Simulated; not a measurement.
# triplet GeF2 at 6 levels

Wanted: a comparison of 6 runs (U-wB97X/STO-3G, UB3LYP/STO-3G, UCAM-B3LYP/STO-3G, UCCSDT(Q)/STO-3G, UCCSD(T)/STO-3G, FCI/STO-3G) of triplet GeF2. 

The calculation is run with an electronic-structure code.

48 further runs of the same task are left out: 12 that didn't finish, 36 set aside as unsound or not needed.

**What is known from experiment.**

Gas-phase and matrix data for the germanium difluoride molecule, GeF₂

All values here are compiled in reference works and describe the single GeF₂ molecule, not the solid difluoride. The structure is the best established part. Microwave spectroscopy of the gas gives an equilibrium Ge–F bond length of 1.7321 Å [3] and an equilibrium F–Ge–F angle of 97.17° [3] or 97.15° [4]. Being equilibrium parameters, they can be set directly beside a computed energy minimum. The electric dipole moment of the gas-phase molecule is 2.61 D [2].

The electronic origin T₀₀ of the lowest-lying ³B₁ state, measured from the ¹A₁ ground state by electronic spectroscopy of the gas, is 30582.7 cm⁻¹ [5]. It connects the vibrational ground levels of the two states and is neither a vertical excitation energy nor a difference between potential minima.

For the molecule held in a matrix, two sets of stretching wavenumbers are compiled. One places the symmetric stretch ν₁ at 692 cm⁻¹ and the antisymmetric stretch ν₃ at 663 cm⁻¹ [6]; the other has 685 and 655 cm⁻¹ [7]. The sets differ by 7 to 8 cm⁻¹, but in both the symmetric stretch is the higher of the two. The bend ν₂ is given as 263 cm⁻¹ [7], a value that may come from gas-phase work rather than from a matrix. Anharmonicity lowers the observed stretching fundamentals by roughly 1% relative to computed harmonic wavenumbers.

The enthalpy of formation of the gas from the elements at 298 K is −574 ± 20 kJ/mol [1]. An uncertainty of that size, about 0.2 eV per molecule, allows only a coarse check on computed energies.

Sources

[1] a printed reference work, on enthalpies of formation of free radicals
[2] a printed reference work, on electric dipole moments of small molecules
[3] a printed reference work, on gas-phase molecular structures, bond lengths and angles
[4] a printed reference work, on gas-phase structures of small inorganic molecules
[5] a printed reference work, on spectroscopy of triatomic heavy carbene analogs
[6] a printed reference work, on vibrational frequencies of triatomic metal halide molecules
[7] a printed reference work, on vibrational frequencies of triatomic metal halides

This is context; the session makes no direct comparison.

**1. The system as given**

GeF2 has 3 atoms, charge 0, and is taken as a triplet. SMILES of the parent species: `[F][Ge][F]`. The coordinates come from a PBE0-D4/def2-TZVP relaxation. That shape belongs to the parent species and isn't relaxed for this state.

Bond lengths: F1–Ge2 1.745 Å, Ge2–F3 1.745 Å. Angles: F1–Ge2–F3 97.2°.

**2. A single-point energy at U-wB97X/STO-3G (run 1)**

molecule.yaml reads:

```yaml
crystal:
  periodic: [false, false, false]
  atoms:
    - {symbol: F, position_ang: [-0.675900, -1.101800, -0.497500]}
    - {symbol: Ge, position_ang: [0.637500, -0.295200, 0.320200]}
    - {symbol: F, position_ang: [0.027600, 1.332100, 0.164100]}
basis:
  gaussian: {orbitals: STO-3G}
magnetization: {spin_polarized: true, initial_magnetization: 2}
hamiltonian: {xc: {name: wB97X}}
accuracy: high
```

Launch:

```sh
$ dft run molecule.yaml --threads 1 --pin off --max-ram 2610MiB --events-out events.jsonl --progress --plain --runs-dir runs
```

The log of the run:

```text
Warning: RAYON_NUM_THREADS=1 ignored (pool sized by the plan → 1); use --threads N
Functional definition: wB97X
  name "wB97X"
  parameter omega = 0.3/bohr
  parameter cx = 0.157706
  parameter cx1 = 0.726479
  parameter cx2 = 1.04760
  parameter cx3 = -5.70635
  parameter cx4 = 13.2794
  parameter css1 = -4.33879
  parameter css2 = 18.2308
  parameter css3 = -31.7430
  parameter css4 = 17.2901
  parameter cos1 = 2.37031
  parameter cos2 = -11.3995
  parameter cos3 = 6.58405
  parameter cos4 = -3.78132
  exchange = spin_sum(e_x_unif_sr(omega)*poly(b97_u_x, 1 - cx, cx1, cx2, cx3, cx4)) + cx*exact_x_sr(omega)
      + exact_x_lr(omega)
  correlation = spin_sum(e_c_pw_same_spin*poly(b97_u_same, 1, css1, css2, css3, css4))
      + integral(e_c_pw_opposite_spin*poly(b97_u_opposite, 1, cos1, cos2, cos3, cos4))
426 factors; integrals over basis functions are off by at most 4.4e-9 eV
124 factors; integrals over basis functions are off by at most 1.2e-9 eV
mean field evaluation 1: about -61209.4611 eV, gradient 2.8e1 eV
mean field evaluation 2: about -61206.3636 eV, gradient 4.0e1 eV
mean field evaluation 4: about -61218.7289 eV, gradient 3.4e0 eV
mean field evaluation 8: about -61218.8820 eV, gradient 1.1e-1 eV
mean field evaluation 16: about -61218.8850 eV, gradient 6.9e-3 eV
mean field evaluation 32: about -61218.8850 eV, gradient 1.0e-7 eV
mean field -61218.88496871 eV, -2249.7525269496 hartree, gradient 3.9e-8 eV, S^2 2.005295; 5 other end points of the search recorded, 0 dependent functions left out
reference -61218.88496780 eV, -2249.7525269161 hartree; 26, 24 occupied and 2, 4 virtual orbitals, 426 factors
Total energy: -61218.88496780 eV, -2249.7525269161 hartree
```

Run time: 15 s. Hardware: 1 thread of Arm Neoverse V1, shared host; peak memory 0.38 GiB.

**3. A single-point energy at UB3LYP/STO-3G (run 2)**

in.yaml reads:

```yaml
crystal:
  periodic: [false, false, false]
  atoms:
    - {symbol: F, position_ang: [-0.675900, -1.101800, -0.497500]}
    - {symbol: Ge, position_ang: [0.637500, -0.295200, 0.320200]}
    - {symbol: F, position_ang: [0.027600, 1.332100, 0.164100]}
basis:
  gaussian: {orbitals: STO-3G}
magnetization: {spin_polarized: true, initial_magnetization: 2}
hamiltonian: {xc: {name: B3LYP}}
accuracy: high
```

Launch:

```sh
$ dft run in.yaml --threads 1 --pin off --max-ram 2610MiB --events-out events.jsonl --progress --plain --runs-dir runs
```

The log of the run:

```text
Warning: RAYON_NUM_THREADS=1 ignored (pool sized by the plan → 1); use --threads N
Functional definition: B3LYP
  name "B3LYP"
  parameter a0 = 0.2
  parameter ax = 0.72
  parameter ac = 0.81
  exchange = (1 - a0 - ax)*slater_x + ax*b88_x + a0*exact_x
  correlation = (1 - ac)*vwn_rpa_c + ac*lyp_c
426 factors; integrals over basis functions are off by at most 4.4e-9 eV
mean field evaluation 1: about -61204.3320 eV, gradient 3.5e1 eV
mean field evaluation 2: about -61187.7232 eV, gradient 6.0e1 eV
mean field evaluation 4: about -61217.0206 eV, gradient 5.9e0 eV
mean field evaluation 8: about -61217.3895 eV, gradient 3.0e-1 eV
mean field evaluation 16: about -61217.3889 eV, gradient 8.2e-4 eV
mean field evaluation 32: about -61217.2901 eV, gradient 3.1e0 eV
mean field -61217.38889096 eV, -2249.6975471062 hartree, gradient 9.2e-8 eV, S^2 2.003477; 3 other end points of the search recorded, 0 dependent functions left out
reference -61217.38891238 eV, -2249.6975478936 hartree; 26, 24 occupied and 2, 4 virtual orbitals, 426 factors
Total energy: -61217.38891238 eV, -2249.6975478936 hartree
```

It took 2.9 s on 1 thread of Arm Neoverse V1, shared host; peak memory 0.14 GiB.

Runs 3 to 5 aren't shown in full; the table further down has their settings and results.

**4. The energy at FCI/STO-3G (run 6)**

in.yaml reads:

```yaml
crystal:
  periodic: [false, false, false]
  atoms:
    - symbol: F
      position_ang: [-0.675900, -1.101800, -0.497500]
    - symbol: Ge
      position_ang: [0.637500, -0.295200, 0.320200]
    - symbol: F
      position_ang: [0.027600, 1.332100, 0.164100]
basis:
  gaussian:
    orbitals: STO-3G
magnetization:
  spin_polarized: true
  initial_magnetization: 2
correlation:
  method: fci
  frozen_orbitals: {F: 1, Ge: 9}
accuracy: high
```

Launch:

```sh
$ dft run in.yaml --threads 1 --pin off --max-ram 2610MiB --events-out events.jsonl --progress --plain --runs-dir runs
```

The log of the run:

```text
Warning: RAYON_NUM_THREADS=1 ignored (pool sized by the plan → 1); use --threads N
Functional definition: HF
  name "HF"
  exchange = exact_x
  correlation = 0
426 factors; integrals over basis functions are off by at most 4.4e-9 eV
mean field evaluation 1: about -61161.9029 eV, gradient 1.3e1 eV
mean field evaluation 2: about -61161.9987 eV, gradient 1.3e1 eV
mean field evaluation 4: about -61163.8807 eV, gradient 1.5e0 eV
mean field evaluation 8: about -61163.9288 eV, gradient 2.0e-2 eV
mean field -61163.92884267 eV, -2247.7329265681 hartree, gradient 2.5e-8 eV, S^2 2.017149; 0 other end points of the search recorded, 0 dependent functions left out
mean field evaluation 16: about -61163.7313 eV, gradient 7.9e-1 eV
11 core orbitals not correlated: weight in the atoms' cores, before any rotation towards them, 1.000 or more for the frozen orbitals, at most 0.000 for the correlated occupied ones
reference -61163.83927347 eV, -2247.7296349608 hartree; 15, 13 occupied and 2, 4 virtual orbitals, 426 factors
state -61166.11521645 eV, -2247.8132743224 hartree
Total energy: -61166.11521645 eV, -2247.8132743224 hartree
```

Wall time 1.3 s (1 thread of Arm Neoverse V1, shared host).

**5. Overview of the runs**

```csv
run,level,frozen core orbitals,energy (Eh),⟨S²⟩,wall time
1,U-wB97X/STO-3G,–,-2249.752527,2.005,15 s
2,UB3LYP/STO-3G,–,-2249.697548,2.003,2.9 s
3,UCAM-B3LYP/STO-3G,–,-2249.696788,2.006,3.9 s
4,UCCSDT(Q)/STO-3G,11,-2247.813512,2.017,2.9 s
5,UCCSD(T)/STO-3G,11,-2247.811372,2.017,0.6 s
6,FCI/STO-3G,11,-2247.813274,–,1.3 s
```

**6. What came out**

| quantity | value |
| --- | --- |
| run 6: total energy | -2247.81327 Eh |
| run 6: correlation energy (11 core orbitals frozen) | -83.6 mEh |

**Reading.** Against full CI in this basis: UCCSDT(Q) -0.2 mEh; UCCSD(T) +1.9 mEh. Totals of different functionals can't be ranked against each other. In runs 1, 2, 3, 4, 5, 6 the basis is minimal, so the values are rough. All runs together took 27 s, the longest 15 s.
